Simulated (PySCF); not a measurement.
# silane (SiH₄): electronic excitations and core binding energies

Wanted: the electronic excitations and core binding energies of silane (SiH₄) (`[SiH4]`), by calculation.

The runs use PySCF 2.14.0, with density-fitted response routines of our own; the level of theory stands in each step. All values are computed, except where a source is named. Atoms count from 0, in the outputs and in this text.

**1. The starting structure**

5 atoms, charge 0, multiplicity 1; geometry from: GFN2-xTB.

Bonds of the start (Å): Si0–H1 1.46, Si0–H2 1.46, Si0–H3 1.46, Si0–H4 1.46.

**2. TDDFT and polarisability: CAM-B3LYP/def2-SVPD**

Job settings and geometry (Å):

```
{"job": {"kind": "uv", "xc": "CAM-B3LYP", "basis": "def2-SVPD", "nstates": 8, "ntriplets": 3}, "charge": 0, "multiplicity": 1}
Si     0.001729     0.000515    -0.003328
H     -0.332117     1.236594    -0.706462
H     -0.687910    -1.120618    -0.636648
H      1.444413    -0.220143    -0.062689
H     -0.417493     0.106504     1.391942
```

With the program's defaults for keys left out, this is: TDDFT CAM-B3LYP/def2-SVPD, vertical, gas phase, core orbitals frozen in the response.

**Question.** This job is followed by: delta-SCF UKS SCAN, pcX-2 on the ionised atom, pcseg-1 elsewhere, spin-free X2C. Predict these results of the whole session: lowest singlet (CAM-B3LYP/def2-SVPD); lowest triplet; Si1s binding energies, SCAN/pcX-2; Si2p binding energies, SCAN/pcX-2.

As calculated:

| quantity | value |
| --- | --- |
| lowest singlet (CAM-B3LYP/def2-SVPD) | 9.40 eV (132 nm), f = 0.148 |
| lowest triplet | 8.73 eV |
| Si1s binding energies, SCAN/pcX-2 | Si0 1846.70 eV |
| Si2p binding energies, SCAN/pcX-2 | Si0 107.23 eV |

What this shows: The first singlet state (HOMO→LUMO 0.98) lies at 9.40 eV and is bright; of the 8 states computed, the strongest absorption comes from states 1 to 3 together at 9.40 eV. The lowest triplet lies 0.67 eV below the lowest singlet (triplets in Tamm-Dancoff, singlets in full TDDFT).

**Sources of the measured values.**

All values here are for the gas-phase molecule and come from reference works, so they suit general comparison rather than fine tests. The Si–H bond length is given as 1.480 ± 0.005 Å [3], with 1.479 Å [1] and 1.481 Å [2] beside it.

The vibrational fundamentals include the symmetric stretch ν₁ (a₁) at 2187.0 cm⁻¹, the antisymmetric stretch ν₃ (t₂) at 2190.6 cm⁻¹ and the bend ν₄ (t₂) at 914.2 cm⁻¹ [7]. Anharmonicity puts the observed stretches roughly 80 cm⁻¹ below harmonic frequencies, far more than the gap between the two.

The standard enthalpy of formation of the gas is 34.3 kJ/mol [4]; another compilation gives 8.2 kcal/mol at 298.15 K [6], which is the same value within rounding. Relative to a static reaction energy from solid silicon and H₂, zero-point motion raises the enthalpy by about 20 kJ/mol, and thermal terms at room temperature lower it by about 10 kJ/mol.

The first ionisation energy is 11.00 ± 0.02 eV [10]. This corresponds to the adiabatic threshold; vertical ionisation lies more than 1 eV higher, because the cation distorts strongly from the tetrahedral shape.

For the Si 2p core level, Rydberg series limits in soft X-ray absorption lie at 107.2 eV (2p₃/₂) and 107.8 eV (2p₁/₂) [9]. The difference of 0.6 eV is the spin-orbit splitting. Photoelectron spectroscopy gives a Si 2p binding energy of 107.1 eV [12], slightly below both limits.

Gas-kinetic measurements give Arrhenius activation energies for hydrogen abstraction. For attack by CF₃ they are 4.9 kcal/mol with SiH₄ and 6.0 kcal/mol with SiD₄; for CH₃ they are 6.9 and 8.2 kcal/mol [8]. Deuteration thus raises the activation energy by 1.1 and 1.3 kcal/mol, in the direction expected from the lower zero-point energy of the Si–D bond. These are fitted rate parameters, not classical barrier heights.

The remaining values are less secure. The bend ν₂ (e) is listed at 974.6 cm⁻¹ [7], a little above the usual value of about 970 cm⁻¹. Stretching frequencies of 2180 cm⁻¹ (symmetric) and 2183 cm⁻¹ (antisymmetric) [1] are old and several cm⁻¹ too low. A formation enthalpy of 30.54 kJ/mol [5] is likewise an older figure, below the now usual 34 kJ/mol. The average dipole polarizability of 5.44 × 10⁻²⁴ cm³ [11] is unusually high, the usual value being about 4.8 × 10⁻²⁴ cm³.

Sources

[1] a printed reference work, on XH stretching frequencies of simple hydrides
[2] a printed reference work, on equilibrium geometries of small hydride molecules
[3] a printed reference work, on bond lengths and angles of inorganic molecules
[4] a printed reference work, on standard thermodynamic data of inorganic substances
[5] a printed reference work, on standard thermochemical data of inorganic and organic substances
[6] a printed reference work, on standard thermochemical properties of inorganic compounds
[7] a printed reference work, on vibrational frequencies of small polyatomic molecules
[8] a printed reference work, on gas-phase hydrogen abstraction by radicals from silanes
[9] a printed reference work, on synchrotron absorption and photoionization spectroscopy of molecules
[10] a printed reference work, on ionisation energies of gas-phase atoms and small molecules
[11] a printed reference work, on average electric dipole polarizabilities of molecules
[12] a printed reference work, on core-level binding energies from photoelectron spectroscopy

Of two timed runs behind this (inputs of 5 atoms), the shorter needed 1.2 s of wall time and the longer 1.7 s, on one thread (processor not recorded). Of these: TDDFT CAM-B3LYP/def2-SVPD, 1.2 s.
